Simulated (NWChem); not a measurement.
# Li2 (lithium dimer): levels of theory compared

Aim: a comparison of 3 runs (wB97X/aug-cc-pVTZ, B2PLYP/aug-cc-pVTZ, CAM-B3LYP/aug-cc-pVTZ) of Li2 (lithium dimer). 

The calculation is run with NWChem 7.3.0.

**Experimental background.**

Li₂ (dilithium), free molecule: measured properties

In its X ¹Σg⁺ ground state, gas-phase Li₂ is held together by a single long, weak σ bond formed mainly from the two 2s electrons, and the values that follow, all from reference works, describe that bond and the response of its electrons.

The equilibrium bond length is given as 2.673 Å [10], 2.672 Å [7] and 2.67 Å [9], from spectroscopy. The rotational constant Bₑ is 0.6726 cm⁻¹ [10] or 0.672 cm⁻¹ [9], and a further work gives B as 0.67 cm⁻¹ [11]. Taken with the bond length, these constants correspond to ⁷Li₂; for ⁶Li₂ the same bond length would give a Bₑ about 17% larger.

The harmonic stretching wavenumber is 351.4 cm⁻¹ [9] or, rounded, 351 cm⁻¹ [8]. The 351.3 cm⁻¹ given for the Li–Li stretch [7] is also the harmonic constant, not the observed fundamental, and matches these. The harmonic constant is the one to set beside a calculated harmonic frequency, with the mass of ⁷Li used for both atoms.

The weakness of the bond shows in its dissociation energy. Spectroscopic data give D₀, counted from the ground vibrational level, as 8342 cm⁻¹ [5], or about 100 kJ/mol. Another compiled value is 101.0 ± 1.2 kJ/mol [6], and a third, 105 kJ/mol [4], is somewhat above the usual D₀. For comparison with calculation, D₀ is the best defined of the three, but it already includes the zero-point energy: the depth of the potential well, Dₑ, is larger by about 2 kJ/mol.

Removing one electron from the dimer takes 5.1127 ± 0.0003 eV [2], in agreement with a compiled 5.11 eV [1]. A lower figure of 4.96 eV [3] is an old value, about 0.15 eV below the other two, and is not a sound reference.

The diffuse bonding electrons also make the molecule highly polarizable. The average static dipole polarizability is 34 × 10⁻²⁴ cm³ [12], an older value, to be compared with one third of the trace of the calculated tensor.

Sources

[1] a printed reference work, on ionic radii, ionisation potentials and electron affinities
[2] a printed reference work, on gas-phase ionization energies and ion heats of formation
[3] a printed reference work, on Hartree-Fock wave functions of diatomic molecules
[4] a printed reference work, on bond dissociation and ionization energies of small molecules
[5] a printed reference work, on spectroscopic constants of ground-state diatomic molecules
[6] a printed reference work, on dissociation energies of small intermetallic molecules
[7] a printed reference work, on molecular spectroscopy data for small molecules
[8] a printed reference work, on vibrational spectra of diatomic molecules
[9] a printed reference work, on molecular orbitals and spectroscopic parameters of dimers
[10] a printed reference work, on spectroscopic constants of diatomic molecules
[11] a printed reference work, on rotational energy levels and spectroscopy of linear molecules
[12] a printed reference work, on average electric dipole polarizabilities of molecules

The runs below aren't set against these values.

## 1. The molecule

Li2 has 2 atoms, charge 0, and is taken as a singlet. As SMILES, `[Li][Li]`. Geometry: the measured bond length.

Bond lengths: Li1–Li2 2.673 Å.

## 2. Energy and forces at wB97X/aug-cc-pVTZ (run 1)

File run.py:

```python
from ase import Atoms
from ase.calculators.nwchem import NWChem

atoms = Atoms('LiLi', positions=[
    [0.000000, 0.000000, 0.000000],
    [0.000000, 0.000000, 2.672900],
])

calc = NWChem(
    label='li2',
    theory='dft',
    memory='2200 mb',
    basis='aug-cc-pVTZ',
    basispar='spherical bse',
    dft={'xc': 'wb97x', 'mult': '1', 'grid': 'fine', 'convergence': 'energy 1e-08', 'iterations': '100', 'mulliken': None, 'print': 'low'},
)
atoms.calc = calc

forces = atoms.get_forces()
print(f"energy = {atoms.get_potential_energy():.6f} eV")
print("forces (eV/A):")
for s, f in zip(atoms.symbols, forces):
    print(f"{s:2s} {f[0]:10.5f} {f[1]:10.5f} {f[2]:10.5f}")
```

The run is started by

```bash
export ASE_NWCHEM_COMMAND="nwchem PREFIX.nwi > PREFIX.nwo"
python run.py
```

Output:

```text
energy = -408.093331 eV
forces (eV/A):
Li    0.00000    0.00000   -0.10403
Li   -0.00000   -0.00000    0.10403
```

The calculator wrote li2.nwi:

```
title "li2"

permanent_dir li2

scratch_dir li2

start li2

geometry units angstrom nocenter noautosym noautoz
  Li 0.0000000000000000e+00 0.0000000000000000e+00 0.0000000000000000e+00
  Li 0.0000000000000000e+00 0.0000000000000000e+00 2.6728999999999998e+00
end

memory 2200 mb

basis spherical bse noprint
   * library aug-cc-pVTZ
end

dft
  xc wb97x
  mult 1
  grid fine
  convergence energy 1e-08
  iterations 100
  mulliken
  print low
end

task dft gradient
```

li2.nwo, shortened:

```text
[...]
         Total DFT energy =      -14.997153415268
      One electron energy =      -23.162140367457
           Coulomb energy =       10.079952224609
    Exchange-Corr. energy =       -3.696773511035
 Nuclear repulsion energy =        1.781808238616
[... 9 lines left out ...]
    Atom       Charge   Shell Charges
 -----------   ------   -------------------------------------------------------
[...]
                         DFT ENERGY GRADIENTS
    atom               coordinates                        gradient
                 x          y          z           x          y          z
   1 Li      0.000000   0.000000   0.000000   -0.000000  -0.000000   0.002023
   2 Li      0.000000   0.000000   5.051049    0.000000   0.000000  -0.002023
 Task  times  cpu:       45.0s     wall:       45.0s
 Total times  cpu:       45.1s     wall:       45.1s
```

Run time: 46 s. Hardware: 1 thread of Intel Xeon 6975P-C (Granite Rapids), shared host; peak memory 0.1 GiB.

## 3. The energy at B2PLYP/aug-cc-pVTZ (run 2)

File mol.nw:

```
start mol
title "Li2 B2PLYP"
memory stack 880 mb heap 220 mb global 1100 mb
charge 0
geometry noautosym nocenter noautoz
Li    0.000000    0.000000    0.000000
Li    0.000000    0.000000    2.672900
end
basis spherical bse
* library aug-cc-pVTZ
end
dft
xc hfexch 0.53 becke88 0.47 lyp 0.73 mp2 0.27
dftmp2 semidirect
grid fine
convergence energy 1e-08
maxiter 100
mulliken
end
task dft energy
```

The run is started by

```bash
nwchem mol.nw > mol.out
```

Output:

```text
[...]
          Wavefunction type:  closed shell.
          No. of atoms     :     2
          No. of electrons :     6
[...]
          Charge           :     0
          Spin multiplicity:     1
[...]
          AO basis - number of functions:    92
[...]
              XC Information
              --------------
                     Hartree-Fock (Exact) Exchange  0.530
                    Becke 1988 Exchange Functional  0.470
              Lee-Yang-Parr Correlation Functional  0.730
[...]
 d= 0,ls=0.0,diis     1    -14.9614368152 -1.67D+01  7.04D-03  7.62D-03     0.7
[...]
 d= 0,ls=0.0,diis     6    -14.9635734437 -4.89D-09  3.51D-07  3.60D-11     3.4
         Total DFT energy =      -14.963573443723
      One electron energy =      -23.153957002634
           Coulomb energy =       10.063181114146
    Exchange-Corr. energy =       -3.654605793851
 Nuclear repulsion energy =        1.781808238616
[...]
      Total Density - Mulliken Population Analysis
     ---------------------------------------------
    Atom       Charge   Shell Charges
 -----------   ------   -------------------------------------------------------
    1 Li   3     3.00   2.00 -0.03  0.55  0.43  0.01  0.03  0.02 -0.01  0.01  0.00  0.00 -0.01  0.00 -0.00
    2 Li   3     3.00   2.00 -0.03  0.55  0.43  0.01  0.03  0.02 -0.01  0.01  0.00  0.00 -0.01  0.00 -0.00
[...]
  Basis functions       =     92
[...]
```

Wall time 5.1 s (1 thread of Intel Xeon 6975P-C (Granite Rapids), shared host); peak memory 0.15 GiB.

## 4. Energy and forces at CAM-B3LYP/aug-cc-pVTZ (run 3)

File run.py:

```python
from ase import Atoms
from ase.calculators.nwchem import NWChem

atoms = Atoms('LiLi', positions=[
    [0.000000, 0.000000, 0.000000],
    [0.000000, 0.000000, 2.672900],
])

calc = NWChem(
    label='struct',
    theory='dft',
    memory='2200 mb',
    basis='aug-cc-pVTZ',
    basispar='spherical bse',
    dft={'xc': 'xcamb88 1.00 lyp 0.81 vwn_5 0.19 hfexch 1.00', 'cam': '0.33 cam_alpha 0.19 cam_beta 0.46', 'mult': '1', 'grid': 'fine', 'convergence': 'energy 1e-08', 'direct': None, 'iterations': '100', 'mulliken': None},
)
atoms.calc = calc

forces = atoms.get_forces()
print("Total energy (eV):", round(atoms.get_potential_energy(), 6))
print("forces (eV/A):")
for s, f in zip(atoms.symbols, forces):
    print(f"{s:2s} {f[0]:10.5f} {f[1]:10.5f} {f[2]:10.5f}")
print("dipole (e A):", atoms.get_dipole_moment().round(4))
```

The run is started by

```bash
export ASE_NWCHEM_COMMAND="nwchem PREFIX.nwi > PREFIX.nwo"
python run.py
```

Output:

```text
Total energy (eV): -407.480126
forces (eV/A):
Li   -0.00000   -0.00000   -0.00432
Li    0.00000    0.00000    0.00432
dipole (e A): [-0. -0.  0.]
```

The calculator wrote struct.nwi:

```
title "struct"

permanent_dir struct

scratch_dir struct

start struct

geometry units angstrom nocenter noautosym noautoz
  Li 0.0000000000000000e+00 0.0000000000000000e+00 0.0000000000000000e+00
  Li 0.0000000000000000e+00 0.0000000000000000e+00 2.6728999999999998e+00
end

memory 2200 mb

basis spherical bse noprint
   * library aug-cc-pVTZ
end

dft
  xc xcamb88 1.00 lyp 0.81 vwn_5 0.19 hfexch 1.00
  cam 0.33 cam_alpha 0.19 cam_beta 0.46
  mult 1
  grid fine
  convergence energy 1e-08
  direct
  iterations 100
  mulliken
end

task dft gradient
```

struct.nwo, shortened:

```text
[...]
         Total DFT energy =      -14.974618537655
[...]
  wavefunction    = closed shell
[...]
                         DFT ENERGY GRADIENTS
    atom               coordinates                        gradient
                 x          y          z           x          y          z
   1 Li      0.000000   0.000000   0.000000    0.000000   0.000000   0.000084
   2 Li      0.000000   0.000000   5.051049   -0.000000  -0.000000  -0.000084
[...]
```

Wall time 49 s (1 thread of Intel Xeon 6975P-C (Granite Rapids), shared host); peak memory 0.11 GiB.

## 5. The series

```
run                  level      task  frozen core orbitals  energy (Eh)  largest force (eV/Å)  wall time
  1      wB97X/aug-cc-pVTZ  gradient                     –   -14.997153                 0.104       46 s
  2     B2PLYP/aug-cc-pVTZ    energy                     0   -14.979086                     –      5.1 s
  3  CAM-B3LYP/aug-cc-pVTZ  gradient                     –   -14.974619                 0.004       49 s
```

## 6. Summary of results

| quantity | value |
| --- | --- |
| run 3: total energy | -14.97462 Eh |
| run 3: dipole moment | 0.00 D |
| run 3: HOMO energy | -4.61 eV |
| run 3: LUMO energy | -0.67 eV |
| run 3: HOMO–LUMO gap | 3.95 eV |
| run 3: largest force on an atom | 0.004 eV/Å |

Totals of different functionals can't be ranked against each other. All runs together took 100 s, the longest 49 s.
